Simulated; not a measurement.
# SiC: the cost of one run

Method: DFT LDA, scalar-relativistic, plane waves, PAW.

### Step 1. The structure to begin with

The structure is hexagonal, space group P6_3mc (No. 186). Conventional cell: a = 3.056 Å, b = 3.056 Å, c = 5.016 Å, α = 90.00°, β = 90.00°, γ = 120.00°. Si (site symmetry 3m) has 4 C at 1.87 to 1.89 Å as nearest neighbours. Around C (site symmetry 3m) lie 4 Si at 1.87 to 1.89 Å.

Structure file:

```
Si C
1.0
     3.05641    0.00000    0.00000
    -1.52821    2.64693    0.00000
     0.00000    0.00000    5.01588
Si C
2 2
Cartesian
  0.0000 1.7646 0.0230
  1.5282 0.8823 2.5310
  0.0000 1.7646 1.9081
  1.5282 0.8823 4.4160
```

It is the result of an earlier relaxation at this level (volume 10.14 Å³/atom; gap on the mesh: 2.13 eV).

### Step 2. The cell under 3 GPa

At a set pressure the run lowers the enthalpy E + PV, so the energy alone may rise along the way.

input.yaml reads:

```yaml
crystal:
  lattice:
    - [3.0564139878, 0.0, 0.0]
    - [-1.5282069939, 2.6469321579, 0.0]
    - [0.0, 0.0, 5.0158792462]
  atoms:
    - { symbol: Si, position: [0.3333333333, 0.6666666667, 0.0045902612] }
    - { symbol: Si, position: [0.6666666667, 0.3333333333, 0.5045902612] }
    - { symbol: C, position: [0.3333333333, 0.6666666667, 0.3804097388] }
    - { symbol: C, position: [0.6666666667, 0.3333333333, 0.8804097388] }
basis:
  ecutwfc: 420
kpoints:
  mp_grid: { grid: [12, 12, 6] }
hamiltonian:
  xc: lda
scf:
  occupations: { method: fixed }
output:
  forces: true
  stress: true
  eigenvalues: true
relax:
  adjacent_minimum: "off"
  f_tol: 0.001
  max_steps: 60
  cell: { stress_tol: 0.02, p_target: 3.0 }
```

Launch:

```
$ dft run input.yaml --threads 1 --pin off --max-ram 1228MiB --backend cpu --events-out ev --progress --plain --runs-dir out
```

**Question.** How long does this run take on 1 thread of Arm Neoverse N1, shared host, and how much memory does it need?

About 52 s, with a peak of 0.33 GiB.
